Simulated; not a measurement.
# SnCl2: energies up the ladder

Aim: energies up the ladder, for SnCl2, with the cost of each level.

Program: an electronic-structure code. Level of theory: the levels named in each step. These are calculated values, not measurements.

**What was measured.**

From a printed reference work, monograph, for the gas of Cl2Sn: ionisation energy 10.31 eV.

The runs below are set against these values where they give the same quantity.

## Step 1: The starting structure

Bond lengths: Cl1–Sn2 2.377 Å, Sn2–Cl3 2.378 Å. Angles: Cl1–Sn2–Cl3 99.5°.

As a file:

```xyz
3

Cl   -1.8170   -0.9577   -0.0009
Sn    0.0009    0.5744   -0.0022
Cl    1.8128   -0.9657    0.0084
```

## Step 2: A rough first relaxation, PBE-D4/def2-SVP

This run stands in another session on the same molecule. It ended at:

```xyz
3

Cl   -1.8472   -0.9627   -0.0010
Sn    0.0011    0.5844   -0.0023
Cl    1.8427   -0.9706    0.0085
```

## Step 3: Relaxation, PBE0-D4/def2-TZVPP

This run stands in another session on the same molecule. It ended at:

```xyz
3

Cl   -1.7903   -0.9607   -0.0008
Sn    0.0011    0.5801   -0.0023
Cl    1.7858   -0.9684    0.0083
```

## Step 4: Frequencies, PBE0-D4/def2-TZVPP

The input, input.yaml:

```yaml
crystal:
  periodic: [false, false, false]
  atoms:
    - { symbol: Cl, position_ang: [-1.79030141, -0.96070587, -0.00083011] }
    - { symbol: Sn, position_ang: [0.00109469, 0.58013181, -0.00225163] }
    - { symbol: Cl, position_ang: [1.78581673, -0.96839595, 0.00832174] }
basis:
  gaussian: { orbitals: def2-TZVPP }
hamiltonian:
  xc: pbe0
  dispersion: d4
phonons: {}
```

On the command line:

```console
$ dft run input.yaml --threads 4 --pin off --max-ram 10240MiB --backend cpu --events-out ev --progress --plain --runs-dir out
```

Output, cut to the lines that bear on the results:

```text
Warning: RAYON_NUM_THREADS=4 ignored (pool sized by the plan → 4); use --threads N
[...]
Functional definition: PBE0
[...]
1111 factors; their error is unknown
[...]
mean field -30872.66068416 eV, -1134.5493539017 hartree, gradient 2.1e-5 eV, S^2 0.000000; 0 other end points of the search recorded, 0 dependent functions left out
[...]
reference -30872.66071163 eV, -1134.5493549113 hartree; 28, 28 occupied and 106, 106 virtual orbitals, 1111 factors
[...]
1111 factors; their error is unknown
mean field -30872.66066440 eV, -1134.5493531759 hartree, gradient 1.2e-6 eV, S^2 0.000000; 0 other end points of the search recorded, 0 dependent functions left out
[...]
reference -30872.66069187 eV, -1134.5493541854 hartree; 28, 28 occupied and 106, 106 virtual orbitals, 1111 factors
[...]
1111 factors; their error is unknown
[...]
mean field -30872.66066845 eV, -1134.5493533244 hartree, gradient 1.2e-6 eV, S^2 0.000000; 0 other end points of the search recorded, 0 dependent functions left out
[...]
reference -30872.66069592 eV, -1134.5493543342 hartree; 28, 28 occupied and 106, 106 virtual orbitals, 1111 factors
[...]
1111 factors; their error is unknown
mean field -30872.66065192 eV, -1134.5493527170 hartree, gradient 1.2e-6 eV, S^2 0.000000; 0 other end points of the search recorded, 0 dependent functions left out
[...]
reference -30872.66067939 eV, -1134.5493537265 hartree; 28, 28 occupied and 106, 106 virtual orbitals, 1111 factors
[...]
1111 factors; their error is unknown
mean field -30872.66069351 eV, -1134.5493542456 hartree, gradient 1.2e-6 eV, S^2 0.000000; 0 other end points of the search recorded, 0 dependent functions left out
[...]
reference -30872.66072099 eV, -1134.5493552554 hartree; 28, 28 occupied and 106, 106 virtual orbitals, 1111 factors
[...]
1111 factors; their error is unknown
mean field -30872.66065942 eV, -1134.5493529926 hartree, gradient 1.2e-6 eV, S^2 0.000000; 0 other end points of the search recorded, 0 dependent functions left out
[...]
reference -30872.66068689 eV, -1134.5493540023 hartree; 28, 28 occupied and 106, 106 virtual orbitals, 1111 factors
[...]
1111 factors; their error is unknown
[...]
mean field -30872.66065454 eV, -1134.5493528133 hartree, gradient 1.2e-6 eV, S^2 0.000000; 0 other end points of the search recorded, 0 dependent functions left out
[...]
reference -30872.66068201 eV, -1134.5493538228 hartree; 28, 28 occupied and 106, 106 virtual orbitals, 1111 factors
Total energy: -30872.74956372 eV, -1134.5526201655 hartree
Atom 0 at    -1.790301    -0.960706    -0.000830 Å, force     0.000026     0.000020    -0.000000 eV/Å
Atom 1 at     0.001095     0.580132    -0.002252 Å, force    -0.000000    -0.000041     0.000000 eV/Å
Atom 2 at     1.785817    -0.968396     0.008322 Å, force    -0.000026     0.000021    -0.000000 eV/Å
Dipole moment:     0.001460     0.675698    -0.002623 e Å
Vibrations: 120.52 341.26 358.42 cm⁻¹, zero-point energy 0.050846 eV
```

It took 13 s on 4 threads of Arm Neoverse N1, shared host; peak memory 0.32 GiB.

Harmonic frequencies (cm⁻¹; negative: imaginary): 121, 341, 358.

## Step 5: Single point, PBE-D4/def2-TZVPP

input.yaml: that of step 4 with these lines changed.

```diff
@@ -9,4 +9,3 @@
 hamiltonian:
-  xc: pbe0
+  xc: pbe
   dispersion: d4
-phonons: {}
```

On the command line:

```console
$ dft run input.yaml --threads 4 --pin off --max-ram 10240MiB --backend cpu --events-out ev --progress --plain --runs-dir out
```

Output:

```text
Warning: RAYON_NUM_THREADS=4 ignored (pool sized by the plan → 4); use --threads N
Engine: dft, aarch64-unknown-linux-gnu
Functional definition: PBE
  parameter kappa = 0.804
  parameter beta = 0.06672455060314922
  exchange = pbe_x(kappa = kappa, mu = beta*pi^2/3)
  correlation = pbe_c(beta = beta)
976 factors; their error is unknown
mean field evaluation 1: about -30868.8803 eV, gradient 2.5e1 eV
mean field evaluation 2: about -30860.2816 eV, gradient 6.1e1 eV
mean field evaluation 4: about -30870.5771 eV, gradient 2.7e0 eV
mean field evaluation 8: about -30870.5967 eV, gradient 4.3e-2 eV
mean field evaluation 16: about -30870.5781 eV, gradient 4.4e-5 eV
mean field -30870.57812406 eV, -1134.4728212298 hartree, gradient 2.4e-5 eV, S^2 0.000000; 0 other end points of the search recorded, 0 dependent functions left out
reference -30870.57816097 eV, -1134.4728225862 hartree; 28, 28 occupied and 106, 106 virtual orbitals, 976 factors
Total energy: -30870.68236256 eV, -1134.4766519241 hartree
```

Run time: 1.2 s. Hardware: 4 threads of Arm Neoverse N1, shared host; peak memory 0.16 GiB.

## Step 6: Single point, r2SCAN-D4/def2-TZVPP

input.yaml: that of step 5 with these lines changed.

```diff
@@ -9,3 +9,3 @@
 hamiltonian:
-  xc: pbe
+  xc: r2scan
   dispersion: d4
```

On the command line:

```console
$ dft run input.yaml --threads 4 --pin off --max-ram 10240MiB --backend cpu --events-out ev --progress --plain --runs-dir out
```

Output:

```text
Warning: RAYON_NUM_THREADS=4 ignored (pool sized by the plan → 4); use --threads N
[... 1 set-up line as earlier in the session ...]
Functional definition: r2SCAN
  parameter k0 = 0.174
  parameter k1 = 0.065
  parameter a1 = 4.9479
  exchange = r2scan_x(k0 = k0, k1 = k1, a1 = a1)
  correlation = r2scan_c
976 factors; their error is unknown
mean field evaluation 1: about -30879.9271 eV, gradient 2.3e1 eV
mean field evaluation 2: about -30875.4199 eV, gradient 4.6e1 eV
mean field evaluation 4: about -30881.3119 eV, gradient 1.7e0 eV
mean field evaluation 8: about -30881.2996 eV, gradient 3.1e-2 eV
mean field evaluation 16: about -30881.2996 eV, gradient 5.9e-6 eV
mean field -30881.29963264 eV, -1134.8668294028 hartree, gradient 5.9e-6 eV, S^2 0.000000; 0 other end points of the search recorded, 0 dependent functions left out
reference -30881.29964302 eV, -1134.8668297844 hartree; 28, 28 occupied and 106, 106 virtual orbitals, 976 factors
Total energy: -30881.32013017 eV, -1134.8675826732 hartree
```

Run time: 2.9 s. Hardware: 4 threads of Arm Neoverse N1, shared host; peak memory 0.18 GiB.

## Step 7: Single point, B3LYP-D4/def2-TZVPP

input.yaml: that of step 6 with these lines changed.

```diff
@@ -9,3 +9,3 @@
 hamiltonian:
-  xc: r2scan
+  xc: { name: B3LYP }
   dispersion: d4
```

On the command line:

```console
$ dft run input.yaml --threads 4 --pin off --max-ram 10240MiB --backend cpu --events-out ev --progress --plain --runs-dir out
```

Output:

```text
Warning: RAYON_NUM_THREADS=4 ignored (pool sized by the plan → 4); use --threads N
[... 1 set-up line as earlier in the session ...]
Functional definition: B3LYP
  parameter a0 = 0.2
  parameter ax = 0.72
  parameter ac = 0.81
  exchange = (1 - a0 - ax)*slater_x + ax*b88_x + a0*exact_x
  correlation = (1 - ac)*vwn_rpa_c + ac*lyp_c
1058 factors; their error is unknown
mean field evaluation 1: about -30881.7951 eV, gradient 2.4e1 eV
mean field evaluation 2: about -30878.3300 eV, gradient 4.5e1 eV
mean field evaluation 4: about -30883.4645 eV, gradient 1.4e0 eV
mean field evaluation 8: about -30883.5850 eV, gradient 3.2e-2 eV
mean field -30883.58501665 eV, -1134.9508157160 hartree, gradient 6.5e-5 eV, S^2 0.000000; 0 other end points of the search recorded, 0 dependent functions left out
reference -30883.58524450 eV, -1134.9508240896 hartree; 28, 28 occupied and 106, 106 virtual orbitals, 1058 factors
Total energy: -30883.75961955 eV, -1134.9572322543 hartree
```

Run time: 1.7 s. Hardware: 4 threads of Arm Neoverse N1, shared host; peak memory 0.31 GiB.

## Step 8: Single point, wB97M-V/def2-TZVPP

input.yaml: that of step 7 with these lines changed.

```diff
@@ -9,3 +9,2 @@
 hamiltonian:
-  xc: { name: B3LYP }
-  dispersion: d4
+  xc: { name: wB97M-V }
```

On the command line:

```console
$ dft run input.yaml --threads 4 --pin off --max-ram 10240MiB --backend cpu --events-out ev --progress --plain --runs-dir out
```

Output, cut to the lines that bear on the results:

```text
Warning: RAYON_NUM_THREADS=4 ignored (pool sized by the plan → 4); use --threads N
[...]
Functional definition: wB97M-V
[...]
  gx(w, u) = 1 - cx + cx01*u + cx10*w
  gss(w, u) = css00 + css04*u^4 + css10*w + css20*w^2 + css43*w^4*u^3
  gos(w, u) = cos00 + cos10*w + (cos20 + cos21*u)*w^2 + (cos60 + cos61*u)*w^6
[...]
      + integral(e_c_pw_mod_opposite_spin*gos(b97_w_opposite, b97_u_opposite)) + vv10(b, c)
1052 factors; their error is unknown
164 factors; integrals over basis functions are off by at most 6.5e-5 eV
[...]
mean field -30878.26473222 eV, -1134.7552988695 hartree, gradient 1.3e-5 eV, S^2 0.000000; 0 other end points of the search recorded, 0 dependent functions left out
reference -30878.26477413 eV, -1134.7553004096 hartree; 28, 28 occupied and 106, 106 virtual orbitals, 1052 factors
Total energy: -30878.26477413 eV, -1134.7553004096 hartree
```

Wall time 5.5 s (4 threads of Arm Neoverse N1, shared host); peak memory 0.39 GiB.

## Step 9: Single point, B2PLYP/def2-TZVPP

input.yaml: that of step 8 with these lines changed.

```diff
@@ -9,2 +9,2 @@
 hamiltonian:
-  xc: { name: wB97M-V }
+  xc: { name: B2PLYP }
```

On the command line:

```console
$ dft run input.yaml --threads 4 --pin off --max-ram 10240MiB --backend cpu --events-out ev --progress --plain --runs-dir out
```

Output, cut to the lines that bear on the results:

```text
Warning: RAYON_NUM_THREADS=4 ignored (pool sized by the plan → 4); use --threads N
[...]
Functional definition: B2PLYP
[...]
976 factors; integrals over basis functions are off by at most 8.0e-4 eV
[...]
mean field -30862.06734145 eV, -1134.1600557378 hartree, gradient 7.7e-6 eV, S^2 0.000000; 0 other end points of the search recorded, 0 dependent functions left out
14 core orbitals not correlated: weight in the atoms' cores, before any rotation towards them, 1.000 or more for the frozen orbitals, at most 0.000 for the correlated occupied ones
reference -30862.06748605 eV, -1134.1600610516 hartree; 14, 14 occupied and 106, 106 virtual orbitals, 976 factors
second order -22.24985112 eV of doubles, -0.00000000 eV of singles
Total energy: -30868.07494585 eV, -1134.3808311273 hartree
```

Run time: 3.1 s. Hardware: 4 threads of Arm Neoverse N1, shared host; peak memory 0.25 GiB.

## Step 10: Single point, LDA/def2-TZVPP

input.yaml: that of step 9 with these lines changed.

```diff
@@ -9,2 +9,2 @@
 hamiltonian:
-  xc: { name: B2PLYP }
+  xc: lda
```

On the command line:

```console
$ dft run input.yaml --threads 4 --pin off --max-ram 10240MiB --backend cpu --events-out ev --progress --plain --runs-dir out
```

Output:

```text
Warning: RAYON_NUM_THREADS=4 ignored (pool sized by the plan → 4); use --threads N
[... 1 set-up line as earlier in the session ...]
Functional definition: SPW92
  exchange = slater_x
  correlation = pw_c
976 factors; their error is unknown
mean field evaluation 1: about -30789.1462 eV, gradient 2.6e1 eV
mean field evaluation 2: about -30780.1730 eV, gradient 6.3e1 eV
mean field evaluation 4: about -30790.8020 eV, gradient 3.1e0 eV
mean field evaluation 8: about -30790.8085 eV, gradient 9.3e-2 eV
mean field -30790.80848534 eV, -1131.5413410766 hartree, gradient 5.8e-5 eV, S^2 0.000000; 0 other end points of the search recorded, 0 dependent functions left out
reference -30790.80852002 eV, -1131.5413423510 hartree; 28, 28 occupied and 106, 106 virtual orbitals, 976 factors
Total energy: -30790.80852002 eV, -1131.5413423510 hartree
```

Wall time 0.72 s (4 threads of Arm Neoverse N1, shared host); peak memory 0.16 GiB.

## Step 11: Single point, PBE0-D4/def2-SVP

input.yaml: that of step 10 with these lines changed.

```diff
@@ -7,4 +7,5 @@
 basis:
-  gaussian: { orbitals: def2-TZVPP }
+  gaussian: { orbitals: def2-SVP }
 hamiltonian:
-  xc: lda
+  xc: pbe0
+  dispersion: d4
```

On the command line:

```console
$ dft run input.yaml --threads 4 --pin off --max-ram 10240MiB --backend cpu --events-out ev --progress --plain --runs-dir out
```

Output:

```text
Warning: RAYON_NUM_THREADS=4 ignored (pool sized by the plan → 4); use --threads N
[... 2 set-up lines as earlier in the session ...]
  parameter a = 0.25
[... 2 set-up lines as earlier in the session ...]
  exchange = (1 - a)*pbe_x(kappa = kappa, mu = beta*pi^2/3) + a*exact_x
[... 1 set-up line as earlier in the session ...]
658 factors; integrals over basis functions are off by at most 2.7e-4 eV
mean field evaluation 1: about -30862.4406 eV, gradient 1.9e1 eV
mean field evaluation 2: about -30860.7876 eV, gradient 3.1e1 eV
mean field evaluation 4: about -30863.6810 eV, gradient 4.9e-1 eV
mean field evaluation 8: about -30863.7295 eV, gradient 2.8e-3 eV
mean field -30863.72954519 eV, -1134.2211405986 hartree, gradient 2.2e-5 eV, S^2 0.000000; 0 other end points of the search recorded, 0 dependent functions left out
reference -30863.72956606 eV, -1134.2211413653 hartree; 28, 28 occupied and 34, 34 virtual orbitals, 658 factors
Total energy: -30863.81841815 eV, -1134.2244066195 hartree
```

Wall time 0.91 s (4 threads of Arm Neoverse N1, shared host); peak memory 0.12 GiB.

## Step 12: Single point, PBE-D4/def2-SVP

input.yaml: that of step 11 with these lines changed.

```diff
@@ -9,3 +9,3 @@
 hamiltonian:
-  xc: pbe0
+  xc: pbe
   dispersion: d4
```

On the command line:

```console
$ dft run input.yaml --threads 4 --pin off --max-ram 10240MiB --backend cpu --events-out ev --progress --plain --runs-dir out
```

Output, cut to the lines that bear on the results:

```text
Warning: RAYON_NUM_THREADS=4 ignored (pool sized by the plan → 4); use --threads N
[... 6 set-up lines as earlier in the session ...]
681 factors; their error is unknown
mean field evaluation 1: about -30860.2683 eV, gradient 2.0e1 eV
mean field evaluation 2: about -30853.0890 eV, gradient 5.1e1 eV
mean field evaluation 4: about -30861.5514 eV, gradient 1.4e0 eV
mean field evaluation 8: about -30861.5334 eV, gradient 9.7e-3 eV
mean field -30861.53341302 eV, -1134.1404342297 hartree, gradient 1.1e-5 eV, S^2 0.000000; 0 other end points of the search recorded, 0 dependent functions left out
reference -30861.53344101 eV, -1134.1404352585 hartree; 28, 28 occupied and 34, 34 virtual orbitals, 681 factors
Total energy: -30861.63764260 eV, -1134.1442645964 hartree
```

It took 0.58 s on 4 threads of Arm Neoverse N1, shared host; peak memory 0.098 GiB.

## Step 13: Single point, CCSD(T)/def2-TZVPP

input.yaml: that of step 12 with these lines changed.

```diff
@@ -7,5 +7,4 @@
 basis:
-  gaussian: { orbitals: def2-SVP }
-hamiltonian:
-  xc: pbe
-  dispersion: d4
+  gaussian: { orbitals: def2-TZVPP }
+correlation:
+  method: ccsd_t
```

On the command line:

```console
$ dft run input.yaml --threads 4 --pin off --max-ram 10240MiB --backend cpu --events-out ev --progress --plain --runs-dir out
```

Output, cut to the lines that bear on the results:

```text
Warning: RAYON_NUM_THREADS=4 ignored (pool sized by the plan → 4); use --threads N
[...]
Functional definition: HF
[...]
976 factors; integrals over basis functions are off by at most 8.0e-4 eV
[...]
mean field -30816.80132855 eV, -1132.4965604461 hartree, gradient 7.3e-6 eV, S^2 0.000000; 0 other end points of the search recorded, 0 dependent functions left out
14 core orbitals not correlated: weight in the atoms' cores, before any rotation towards them, 1.000 or more for the frozen orbitals, at most 0.000 for the correlated occupied ones
reference -30816.80132855 eV, -1132.4965604461 hartree; 14, 14 occupied and 106, 106 virtual orbitals, 976 factors
second order -18.38620169 eV of doubles, -0.00000000 eV of singles
cycle   1  -18.48517798 eV  change   -9.9e-2 eV  update   9.8e-2
[...]
cycle   9  -18.95284993 eV  change   -2.7e-5 eV  update   2.9e-5
perturbative correction -0.74058823 eV, -0.0272161156 hartree
Total energy: -30836.49476672 eV, -1133.2202809500 hartree
```

It took 5.1 s on 4 threads of Arm Neoverse N1, shared host; peak memory 0.53 GiB.

## Step 14: Single point, CCSD(T)/def2-QZVPP

input.yaml: that of step 13 with these lines changed.

```diff
@@ -7,3 +7,3 @@
 basis:
-  gaussian: { orbitals: def2-TZVPP }
+  gaussian: { orbitals: def2-QZVPP.json }
 correlation:
```

On the command line:

```console
$ dft run input.yaml --threads 4 --pin off --max-ram 10240MiB --backend cpu --events-out ev --progress --plain --runs-dir out
```

Output, cut to the lines that bear on the results:

```text
Warning: RAYON_NUM_THREADS=4 ignored (pool sized by the plan → 4); use --threads N
[...]
[... 1 set-up line as earlier in the session ...]
[...]
1358 factors; integrals over basis functions are off by at most 7.6e-4 eV
[...]
mean field -30817.56154546 eV, -1132.5244979023 hartree, gradient 2.0e-6 eV, S^2 0.000000; 0 other end points of the search recorded, 0 dependent functions left out
14 core orbitals not correlated: weight in the atoms' cores, before any rotation towards them, 1.000 or more for the frozen orbitals, at most 0.000 for the correlated occupied ones
reference -30817.56154546 eV, -1132.5244979023 hartree; 14, 14 occupied and 194, 194 virtual orbitals, 1358 factors
second order -25.28327543 eV of doubles, -0.00000000 eV of singles
cycle   1  -24.43547130 eV  change    8.5e-1 eV  update   1.1e-1
[...]
cycle  10  -25.01506141 eV  change    5.1e-6 eV  update   1.1e-5
perturbative correction -0.96600229 eV, -0.0354999294 hartree
Total energy: -30843.54260917 eV, -1133.4792843828 hartree
```

Wall time 22 s (4 threads of Arm Neoverse N1, shared host); peak memory 1.7 GiB.

## Step 15: Extrapolation to the basis-set limit

CCSD(T)/CBS estimate, frozen core: CCSD(T) correlation extrapolated, from def2-TZVPP and def2-QZVPP: mean field -30817.6663 eV, total -30848.3048 eV. The exponents are 7.88 (mean field) and 2.97 (correlation).

## Step 16: The cation of multiplicity 2 at the same geometry, PBE0-D4/def2-TZVPP

input.yaml: that of step 14 with these lines changed.

```diff
@@ -6,5 +6,10 @@
     - { symbol: Cl, position_ang: [1.78581673, -0.96839595, 0.00832174] }
+magnetization:
+  spin_polarized: true
+  initial_magnetization: 1
+total_charge: 1
 basis:
-  gaussian: { orbitals: def2-QZVPP.json }
-correlation:
-  method: ccsd_t
+  gaussian: { orbitals: def2-TZVPP }
+hamiltonian:
+  xc: pbe0
+  dispersion: d4
```

On the command line:

```console
$ dft run input.yaml --threads 4 --pin off --max-ram 10240MiB --backend cpu --events-out ev --progress --plain --runs-dir out
```

Output, cut to the lines that bear on the results:

```text
Warning: RAYON_NUM_THREADS=4 ignored (pool sized by the plan → 4); use --threads N
[... 7 set-up lines as earlier in the session ...]
1111 factors; their error is unknown
mean field evaluation 1: about -30856.1718 eV, gradient 3.3e1 eV
mean field evaluation 2: about -30825.9566 eV, gradient 7.9e1 eV
mean field evaluation 4: about -30862.3030 eV, gradient 4.7e0 eV
mean field evaluation 8: about -30862.4226 eV, gradient 1.7e-1 eV
mean field evaluation 16: about -30862.5685 eV, gradient 2.1e-3 eV
mean field evaluation 32: about -30862.5685 eV, gradient 2.7e-5 eV
mean field -30862.56854555 eV, -1134.1784746487 hartree, gradient 2.7e-5 eV, S^2 0.760229; 2 other end points of the search recorded, 0 dependent functions left out
reference -30862.56857122 eV, -1134.1784755921 hartree; 28, 27 occupied and 106, 107 virtual orbitals, 1111 factors
Total energy: -30862.65064856 eV, -1134.1814918785 hartree
```

It took 5 s on 4 threads of Arm Neoverse N1, shared host; peak memory 0.43 GiB.

## Step 17: The cation of multiplicity 2 at the same geometry, PBE-D4/def2-TZVPP

input.yaml: that of step 16 with these lines changed.

```diff
@@ -13,3 +13,3 @@
 hamiltonian:
-  xc: pbe0
+  xc: pbe
   dispersion: d4
```

On the command line:

```console
$ dft run input.yaml --threads 4 --pin off --max-ram 10240MiB --backend cpu --events-out ev --progress --plain --runs-dir out
```

Output, cut to the lines that bear on the results:

```text
Warning: RAYON_NUM_THREADS=4 ignored (pool sized by the plan → 4); use --threads N
[... 6 set-up lines as earlier in the session ...]
976 factors; their error is unknown
mean field evaluation 1: about -30852.7451 eV, gradient 3.8e1 eV
mean field evaluation 2: about -30782.5634 eV, gradient 1.1e2 eV
mean field evaluation 4: about -30859.9147 eV, gradient 1.2e1 eV
mean field evaluation 8: about -30860.7040 eV, gradient 1.1e-1 eV
mean field evaluation 16: about -30860.6898 eV, gradient 4.9e-4 eV
mean field evaluation 32: about -30859.8577 eV, gradient 1.4e-2 eV
mean field evaluation 64: about -30860.5433 eV, gradient 5.0e0 eV
mean field -30860.68976623 eV, -1134.1094307822 hartree, gradient 3.1e-5 eV, S^2 0.753034; 13 other end points of the search recorded, 0 dependent functions left out
reference -30860.68980132 eV, -1134.1094320716 hartree; 28, 27 occupied and 106, 107 virtual orbitals, 976 factors
Total energy: -30860.78605382 eV, -1134.1129692856 hartree
```

Run time: 12 s. Hardware: 4 threads of Arm Neoverse N1, shared host; peak memory 0.31 GiB.

[end of part 1 of 2]
